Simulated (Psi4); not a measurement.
**FNO-CCSD(T)/DZVP (density fitting, density fitting for correlation, occ tolerance 3e-05) run of GeF2 (SMILES [F][Ge][F])**

Aim: the energy difference between two shapes of GeF2 at FNO-CCSD(T)/DZVP (density fitting, density fitting for correlation, occ tolerance 3e-05), from 2 runs. 

The results are computed with Psi4 1.11.

6 further runs of the same task are left out: 2 that didn't finish, 4 set aside as unsound or not needed.

**Experimental background.**

Gas-phase and matrix data for the germanium difluoride molecule, GeF₂

All values here are compiled in reference works and describe the single GeF₂ molecule, not the solid difluoride. The structure is the best established part. Microwave spectroscopy of the gas gives an equilibrium Ge–F bond length of 1.7321 Å [3] and an equilibrium F–Ge–F angle of 97.17° [3] or 97.15° [4]. Being equilibrium parameters, they can be set directly beside a computed energy minimum. The electric dipole moment of the gas-phase molecule is 2.61 D [2].

The electronic origin T₀₀ of the lowest-lying ³B₁ state, measured from the ¹A₁ ground state by electronic spectroscopy of the gas, is 30582.7 cm⁻¹ [5]. It connects the vibrational ground levels of the two states and is neither a vertical excitation energy nor a difference between potential minima.

For the molecule held in a matrix, two sets of stretching wavenumbers are compiled. One places the symmetric stretch ν₁ at 692 cm⁻¹ and the antisymmetric stretch ν₃ at 663 cm⁻¹ [6]; the other has 685 and 655 cm⁻¹ [7]. The sets differ by 7 to 8 cm⁻¹, but in both the symmetric stretch is the higher of the two. The bend ν₂ is given as 263 cm⁻¹ [7], a value that may come from gas-phase work rather than from a matrix. Anharmonicity lowers the observed stretching fundamentals by roughly 1% relative to computed harmonic wavenumbers.

The enthalpy of formation of the gas from the elements at 298 K is −574 ± 20 kJ/mol [1]. An uncertainty of that size, about 0.2 eV per molecule, allows only a coarse check on computed energies.

Sources

[1] a printed reference work, on enthalpies of formation of free radicals
[2] a printed reference work, on electric dipole moments of small molecules
[3] a printed reference work, on gas-phase molecular structures, bond lengths and angles
[4] a printed reference work, on gas-phase structures of small inorganic molecules
[5] a printed reference work, on spectroscopy of triatomic heavy carbene analogs
[6] a printed reference work, on vibrational frequencies of triatomic metal halide molecules
[7] a printed reference work, on vibrational frequencies of triatomic metal halides

This is context; the session makes no direct comparison.

### Step 1. The molecule

GeF2: 3 atoms, total charge 0, spin state singlet. SMILES: `[F][Ge][F]`. The shape comes from GFN2-xTB, which is rough for such elements, and wasn't checked as a minimum.

Bond lengths: Ge1–F2 1.800 Å, Ge1–F3 1.798 Å. Angles: F2–Ge1–F3 94.7°.

### Step 2. The energy at FNO-CCSD(T)/DZVP (density fitting, density fitting for correlation, occ tolerance 3e-05)

run.py reads:

```python
import psi4

psi4.set_memory('1600 MB')
psi4.set_num_threads(1)
psi4.set_output_file('output.dat', False)

geom = psi4.geometry("""
Ge     0.00850377    -0.01496663    -1.53510012
F      2.49596916    -0.03543236     0.78450090
F     -2.50449183     0.05039900     0.75059922
units au
no_reorient
no_com
""")

psi4.set_options({
    'scf_type': 'df',
    'freeze_core': True,
    'cc_type': 'df',
    'occ_tolerance': 3e-05,
})

e_tot = psi4.energy('fno-ccsd(t)/DZVP')
print('E =', round(e_tot, 9))
```

The run is started by

```sh
python run.py
```

output.dat:

```text
[...]
  Running in c1 symmetry.
[...]
  Nuclear repulsion =  185.635829658679228
[...]
  Multiplicity = 1
[...]
  Nalpha       = 25
  Nbeta        = 25
[...]
    Number of basis functions: 55
[...]
   @DF-RHF iter   1: -2273.56260689183682   -4.93019e+00   1.44352e-02 DIIS/ADIIS
[...]
   @DF-RHF iter  11: -2273.82592394804396   -3.18323e-12   4.51286e-09 DIIS
[...]
    Orbital Energies [Eh]
    ---------------------
    Doubly Occupied:
       1A   -405.444899     2A    -52.337586     3A    -46.454954
       4A    -46.454038     5A    -46.453441     6A    -26.240122
       7A    -26.239642     8A     -7.353940     9A     -5.329034
      10A     -5.326716    11A     -5.323131    12A     -1.779775
      13A     -1.779370    14A     -1.775569    15A     -1.771402
      16A     -1.767446    17A     -1.548763    18A     -1.526618
      19A     -0.756001    20A     -0.654162    21A     -0.645857
      22A     -0.634950    23A     -0.612968    24A     -0.602067
      25A     -0.453059
[...]
  @DF-RHF Final Energy: -2273.82592394804396
   => Energetics <=
    Nuclear Repulsion Energy =            185.6358296586792278
    One-Electron Energy =               -3540.3924825013373265
    Two-Electron Energy =                1080.9307288946142762
    Total Energy =                      -2273.8259239480439646
[...]
 Multipole Moments:
 ------------------------------------------------------------------------------------
     Multipole            Electronic (a.u.)      Nuclear  (a.u.)        Total (a.u.)
 ------------------------------------------------------------------------------------
 L = 1.  Multiply by 2.5417464519 to convert [e a0] to [Debye]
 Dipole X            :         -0.1903444            0.1954166            0.0050722
 Dipole Y            :          0.3300310           -0.3442324           -0.0142014
 Dipole Z            :         33.8453345          -35.3073028           -1.4619682
 Magnitude           :                                                    1.4620460
[...]
      * MP2 total energy:                 -2274.270337320646
[...]
      * CCSD total energy:                -2274.273356372738
[...]
      * CCSD(T) total energy               -2274.284963471734
[...]
```

Standard output:

```text
E = -2274.284963472
```

It took 7.5 s on 1 thread of AMD EPYC 7B13 (Zen 3), shared host; peak memory 0.22 GiB.

### Step 3. The distorted shape at the same level

f2ge.in reads:

```
memory 1600 MB

molecule geom {
  0 1
  Ge
  F 1 r2
  F 1 r3 2 a3

  r2 = 1.976687
  r3 = 1.696565
  a3 = 101.60671
  no_reorient
  no_com
}

set globals {
  reference     rhf
  scf_type      df
  freeze_core   true
  cc_type       df
  occ_tolerance 3e-05
}

e_tot, wfn = energy('fno-ccsd(t)/DZVP', return_wfn=True)
print_variables()
```

The run is started by

```sh
psi4 f2ge.in f2ge.out -n 1
```

f2ge.out:

```text
[...]
  Running in cs symmetry.
[...]
  Nuclear repulsion =  181.958756061410355
[...]
  Multiplicity = 1
[...]
  Nalpha       = 25
  Nbeta        = 25
[...]
    Number of basis functions: 55
[...]
   @DF-RHF iter   1: -2273.54109118453198   -4.95739e+00   1.90626e-02 ADIIS/DIIS
[...]
   @DF-RHF iter  12: -2273.80960008577722    0.00000e+00   2.86695e-09 DIIS
[...]
    Orbital Energies [Eh]
    ---------------------
    Doubly Occupied:
       1Ap  -405.452610     2Ap   -52.345217     1App  -46.462453
       3Ap   -46.461674     4Ap   -46.461028     5Ap   -26.275850
       6Ap   -26.204410     7Ap    -7.361543     2App   -5.336213
       8Ap    -5.333992     9Ap    -5.330867    10Ap    -1.793845
      11Ap    -1.782920     3App   -1.782536     4App   -1.779087
      12Ap    -1.775369    13Ap    -1.585922    14Ap    -1.482691
      15Ap    -0.773630    16Ap    -0.678901     5App   -0.670141
      17Ap    -0.624019    18Ap    -0.576206     6App   -0.575938
      19Ap    -0.451726
[...]
  @DF-RHF Final Energy: -2273.80960008577722
   => Energetics <=
    Nuclear Repulsion Energy =            181.9587560614103552
    One-Electron Energy =               -3532.8191386000344210
    Two-Electron Energy =                1077.0507824528467609
    Total Energy =                      -2273.8096000857772196
[...]
 Multipole Moments:
 ------------------------------------------------------------------------------------
     Multipole            Electronic (a.u.)      Nuclear  (a.u.)        Total (a.u.)
 ------------------------------------------------------------------------------------
 L = 1.  Multiply by 2.5417464519 to convert [e a0] to [Debye]
 Dipole X            :          2.3374124           -1.6090421            0.7283703
 Dipole Y            :          2.9462554           -1.5833627            1.3628927
 Dipole Z            :          0.0000000            0.0000000            0.0000000
 Magnitude           :                                                    1.5453154
[...]
      * MP2 total energy:                 -2274.255839993185
[...]
      * CCSD total energy:                -2274.258431261216
[...]
      * CCSD(T) total energy               -2274.270339889583
[...]
```

Wall time 7.8 s (1 thread of AMD EPYC 7B13 (Zen 3), shared host); peak memory 0.22 GiB.

### Step 4. Outcome

Level: FNO-CCSD(T)/DZVP (density fitting, density fitting for correlation, occ tolerance 3e-05), 11 core orbitals frozen.

| quantity | value |
| --- | --- |
| first shape: total energy | -2274.28496 Eh |
| first shape: HOMO energy (Hartree–Fock orbitals) | -12.33 eV |
| first shape: LUMO energy (Hartree–Fock orbitals) | -0.07 eV |
| first shape: HOMO–LUMO gap (Hartree–Fock orbitals) | 12.26 eV |
| first shape: correlation energy (11 core orbitals frozen) | -459.0 mEh |
| first shape: (T) correction | -11.61 mEh |
| first shape: T1 diagnostic | 0.017 |
| distorted shape: total energy | -2274.27034 Eh |
| distorted shape: HOMO energy (Hartree–Fock orbitals) | -12.29 eV |
| distorted shape: LUMO energy (Hartree–Fock orbitals) | -0.20 eV |
| distorted shape: HOMO–LUMO gap (Hartree–Fock orbitals) | 12.10 eV |
| distorted shape: correlation energy (11 core orbitals frozen) | -460.7 mEh |
| distorted shape: (T) correction | -11.91 mEh |
| distorted shape: T1 diagnostic | 0.017 |
| energy change with the atoms displaced | 0.398 eV |

With the atoms displaced the energy rises by 0.40 eV (38.4 kJ/mol). The first shape isn't relaxed at this level, so the change isn't measured from a minimum. The triples (first shape) make up 2.5 % of the correlation energy. The triples (distorted shape) make up 2.6 % of the correlation energy.
